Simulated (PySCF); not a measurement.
# CH3Br: electronic structure in real space

Aim: take CH3Br and see where an electron leaves and enters, compute its lowest excited states and pull one bond apart with RHF, UHF and CASSCF.

Method: levels as typed in each script, gas phase, geometry from GFN2-xTB; program: PySCF 2.14.0.

**1. The system as given**

SMILES `CBr`, 5 atoms, charge 0, spin multiplicity 1.

Bond lengths: C1–Br2 1.938 Å, C1–H3 1.085 Å, C1–H4 1.085 Å, C1–H5 1.085 Å. Angles: Br2–C1–H3 108.1°, Br2–C1–H4 108.1°, Br2–C1–H5 108.1°, H3–C1–H4 110.9°, H3–C1–H5 110.8°, H4–C1–H5 110.8°.

Coordinates:

```mol
CH3Br
  3D, bonds by distance, orders not assigned

  5  4  0  0  0  0  0  0  0  0999 V2000
    1.5183   -0.0000    0.0000 C   0  0
   -0.4193    0.0000    0.0000 Br  0  0
    1.8548   -1.0114    0.2035 H   0  0
    1.8548    0.6821    0.7740 H   0  0
    1.8548    0.3294   -0.9776 H   0  0
  1  2  8  0
  1  3  8  0
  1  4  8  0
  1  5  8  0
M  END
```

**2. Removing and adding an electron (PBE0/aug-cc-pvdz)**

Input file input.py:

```python
import numpy as np
from pyscf import gto, scf, dft
from pyscf.scf import atom_ks, atom_hf
from scipy.linalg import block_diag

def solve(mol, dm0=None, hcore=None):
    mf = (dft.UKS if mol.spin else dft.RKS)(mol, xc='pbe0')
    mf.grids.level = 3
    mf = mf.density_fit(auxbasis='def2-universal-jkfit')
    mf.conv_tol, mf.max_cycle = 1e-8, 80
    if hcore is not None:
        mf.get_hcore = lambda *args: hcore
    mf.kernel(dm0)
    if not mf.converged:
        mf = mf.newton().run(mf.mo_coeff, mf.mo_occ, max_cycle=30)
    assert mf.converged, 'SCF not converged'
    return mf

mol = gto.M(atom='''
C      1.51834    -0.00002     0.00002
Br    -0.41927     0.00000     0.00000
H      1.85478    -1.01138     0.20352
H      1.85480     0.68206     0.77398
H      1.85480     0.32944    -0.97761
''', basis='aug-cc-pvdz', charge=0, spin=0, verbose=4)
mf = solve(mol)
out = dict(e0=mf.e_tot, dm0=mf.make_rdm1(), c=mf.mo_coeff, occ=mf.mo_occ, eps=mf.mo_energy)
for name, dq, spin in [('cation', 1, 1), ('anion', -1, 1)]:
    ion = mol.copy().set(charge=mol.charge + dq, spin=spin).build()
    mi = solve(ion)
    if spin and dq > 0 and mol.nao < 130:
        c, _, stable, _ = mi.stability(return_status=True)
        if not stable:
            mi = solve(ion, mi.make_rdm1(c, mi.mo_occ))
    print(name, 'vertical energy change / eV', (mi.e_tot - mf.e_tot) * 27.211386)
    out.update({'e_' + name: mi.e_tot, 'dm_' + name: mi.make_rdm1(), 's2_' + name: mi.spin_square()[0], 'eps_' + name: mi.mo_energy, 'occ_' + name: mi.mo_occ})
# spherically averaged free atoms, for the promolecule
atm = atom_ks.get_atm_nrks(mol, xc='pbe0')
pro = block_diag(*[(atm[a[0]][2] * atm[a[0]][3]) @ atm[a[0]][2].T for a in mol._atom])
np.savez('result.npz', pro=pro, **out)
```

Launch:

```bash
$ OMP_NUM_THREADS=1 python input.py
```

**3. Excited states (B3LYP/def2-tzvp)**

Input file input.py:

```python
import numpy as np
from pyscf import gto, scf, dft, tdscf
from pyscf.scf import atom_ks, atom_hf
from scipy.linalg import block_diag

def solve(mol, dm0=None, hcore=None):
    mf = (dft.UKS if mol.spin else dft.RKS)(mol, xc='b3lyp')
    mf.grids.level = 3
    mf = mf.density_fit(auxbasis='def2-universal-jkfit')
    mf.conv_tol, mf.max_cycle = 1e-8, 80
    if hcore is not None:
        mf.get_hcore = lambda *args: hcore
    mf.kernel(dm0)
    if not mf.converged:
        mf = mf.newton().run(mf.mo_coeff, mf.mo_occ, max_cycle=30)
    assert mf.converged, 'SCF not converged'
    return mf

mol = gto.M(atom='''
C      1.51834    -0.00002     0.00002
Br    -0.41927     0.00000     0.00000
H      1.85478    -1.01138     0.20352
H      1.85480     0.68206     0.77398
H      1.85480     0.32944    -0.97761
''', basis='def2-tzvp', charge=0, spin=0, verbose=4)
mf = solve(mol)
td = mf.TDA()
td.nstates, td.singlet, td.conv_tol = 5, True, 1e-5
td.kernel()
td.analyze()
x, y = np.array([p[0] for p in td.xy]), np.array([p[1] + 0 * p[0] for p in td.xy])
f, mu = td.oscillator_strength(), td.transition_dipole()
nto = [td.get_nto(state=i + 1, verbose=4) for i in range(len(td.e))]
# spherically averaged free atoms, for the promolecule
atm = atom_ks.get_atm_nrks(mol, xc='b3lyp')
pro = block_diag(*[(atm[a[0]][2] * atm[a[0]][3]) @ atm[a[0]][2].T for a in mol._atom])
np.savez('result.npz', e=td.e, f=f, ok=td.converged, w=[n[0] for n in nto], nto=[n[1] for n in nto], x=x, y=y, c=mf.mo_coeff, occ=mf.mo_occ, eps=mf.mo_energy, pro=pro, mu=mu)
```

**5. Stretching a bond (def2-svp)**

Input file input.py:

```python
import numpy as np
from pyscf import gto, scf, mcscf

mol = gto.M(atom='''
C      1.51834    -0.00002     0.00002
Br    -0.41927     0.00000     0.00000
H      1.85478    -1.01138     0.20352
H      1.85480     0.68206     0.77398
H      1.85480     0.32944    -0.97761
''', basis='def2-svp', charge=0, spin=0, verbose=4)
# stretch the bond between atoms 1 and 2, from long to short, fragments rigid
a, b, move = 0, 1, [1]
xyz = mol.atom_coords(unit='Angstrom')
u = xyz[b] - xyz[a]
r0 = np.linalg.norm(u)
rows, last, dm_u = [], None, None
for r in [5.49, 4.31, 3.53, 3.04, 2.65, 2.35, 2.16, 1.96, 1.8]:
    new = xyz.copy()
    new[move] += u / r0 * (r - r0)
    m = mol.set_geom_(new, unit='Angstrom', inplace=False)
    rhf = scf.RHF(m).density_fit(auxbasis='def2-universal-jkfit').run()
    uhf = scf.UHF(m).density_fit(auxbasis='def2-universal-jkfit').newton()
    if dm_u is None:
        c = rhf.mo_coeff
        h = m.nelectron // 2 - 1
        ca, cb = c.copy(), c.copy()
        ca[:, h], cb[:, h] = (c[:, h] + c[:, h + 1]) / 2**.5, (c[:, h] - c[:, h + 1]) / 2**.5
        dm_u = np.array([x[:, :h + 1] @ x[:, :h + 1].T for x in (ca, cb)])
    uhf.kernel(dm0=dm_u)
    for _ in range(3):
        c, _, stable, _ = uhf.stability(return_status=True)
        if stable:
            break
        uhf.kernel(c, uhf.mo_occ)
    dm_u = uhf.make_rdm1()
    mc = mcscf.CASSCF(rhf, 2, 2)
    mc.natorb = True
    mc.fix_spin_(ss=0)
    guess = mcscf.addons.make_natural_orbitals(uhf)[1] if last is None else mcscf.project_init_guess(mc, last.mo_coeff, last.mol)
    mc.kernel(guess)
    last = mc
    act = slice(mc.ncore, mc.ncore + mc.ncas)
    print('r %.3f  RHF %.6f  UHF %.6f  <S^2> %.3f  CASSCF %.6f  occupations' % (r, rhf.e_tot, uhf.e_tot, uhf.spin_square()[0], mc.e_tot), mc.mo_occ[act].round(4))
    rows.append((new, rhf.e_tot, uhf.e_tot, uhf.spin_square()[0], mc.e_tot, mc.mo_occ[act], mc.mo_coeff[:, act], dm_u[0] - dm_u[1], rhf.converged and uhf.converged and mc.converged))
    np.savez('result.npz', **{k: [row[i] for row in rows] for i, k in enumerate('xyz rhf uhf s2 cas occ c spin ok'.split())})
```

(Steps that only read results are left out.)

Before running it: what results should come out? Wanted: lowest singlet excitation.

The runs gave:

| quantity | value |
| --- | --- |
| lowest singlet excitation (B3LYP/def2-tzvp) | 6.21 eV |

All values hold at the given geometry, in the gas phase.

**Sources of the measured values.**

Bromomethane is a symmetric top of C₃ᵥ symmetry, in which a polar single bond along the threefold axis joins a methyl group to bromine. The values below are compiled ones from reference works, and serve as a guide rather than as a fine test of a calculation.

The length of the C–Br bond is given as 1.939 Å from spectroscopy [6], as 1.936 Å in an older literature value [7] and as 193 pm [5]. The rotational constant B, perpendicular to the axis, is 9568.19 MHz [12]; the ground-state B₀ of 0.319160 cm⁻¹ [1] is the same result in other units. Its size fits the isotopologue with ⁷⁹Br, whose mass is the one to use in a comparison.

The polarity of the bond shows in the gas-phase dipole moment, listed as 1.82 D [2], 1.822 D [3] and 1.81 D [4]. The mean polarisability is 5.51 × 10⁻²⁴ cm³, an older value [17].

Infrared spectroscopy of the gas gives all six fundamentals. The C–Br stretch ν₃ lies at 611 cm⁻¹, the methyl rock ν₆ at 953.8 cm⁻¹, and the symmetric and degenerate methyl deformations ν₂ and ν₅ at 1305.1 and 1443.1 cm⁻¹ [1]. The symmetric and degenerate C–H stretches, ν₁ and ν₄, are at 2972 and 3056.3 cm⁻¹ [1]. These are observed, anharmonic frequencies: harmonic ones would be higher, by roughly 4 % for the C–H stretches and by only 1 or 2 % for the C–Br stretch.

Breaking the C–Br bond to give CH₃ and Br takes 294 kJ/mol [5]. A static well depth computed without spin-orbit coupling should be larger, for two reasons. The molecule loses roughly 17 kJ/mol of zero-point energy on dissociation, and spin-orbit coupling lowers the free bromine atom by roughly 15 kJ/mol.

The standard enthalpy of formation of the gas is −35.5 kJ/mol in one reference work [10] and −35.4 kJ/mol in another [11]. An older compilation has −8.4 kcal/mol at 298 K, or about −35 kJ/mol, and −4.72 kcal/mol at 0 K [9]. The two temperatures thus differ by 3.7 kcal/mol, and a computed value has to be matched to the right one. By convention the standard state of bromine at 298 K is the liquid, not gaseous Br₂.

The lone pairs on bromine govern the remaining energies. The first ionisation potential is 10.54 eV, a literature value quoted in a reference work [16], and the proton affinity is 664.2 kJ/mol [8]. In the ultraviolet, the A–X absorption is a continuum with its maximum at 49000 cm⁻¹ [1]; this is the top of a broad band, not an adiabatic excitation energy.

Methyl proton shifts of 2.69 ppm [13], 2.7 ppm [14] and, relative to tetramethylsilane, 2.68 ppm [15] are also tabulated. They are probably solution values, and so are doubtful as data for the free molecule.

Sources

[1] a printed reference work, on electronic states and constants of methyl halide molecules
[2] a printed reference work, on dipole moments of bonds and organic groups
[3] a printed reference work, on permittivity and dipole moments of gases
[4] a printed reference work, on selected electric dipole moments of small molecules
[5] a printed reference work, on naming, properties and preparation of alkyl halides
[6] a printed reference work, on bond lengths and angles of small carbon compounds
[7] a printed reference work, on hydrolysis kinetics and structure of acyl halides
[8] a printed reference work, on gas-phase proton affinities of small molecules
[9] a printed reference work, on thermochemical properties of small carbon compounds
[10] a printed reference work, on standard thermodynamic properties of carbon compounds
[11] a printed reference work, on standard thermodynamic properties of chemical substances
[12] a printed reference work, on rotational energy levels of symmetric rotor molecules
[13] a printed reference work, on organic acidities, proton shifts and infrared bands
[14] a printed reference work, on proton NMR shifts, units and azeotrope tables
[15] a printed reference work, on proton NMR chemical shifts and substituent effects
[16] a printed reference work, on ion-molecule reactions of neopentane with additives
[17] a printed reference work, on dielectric and polar properties of organic molecules

Cost: 3 timed runs behind this (inputs of 5 atoms) took 34 to 55 s of wall time each, on one thread of Intel Xeon Platinum 8488C (Sapphire Rapids). The hosts were shared with other jobs, which can slow a run.
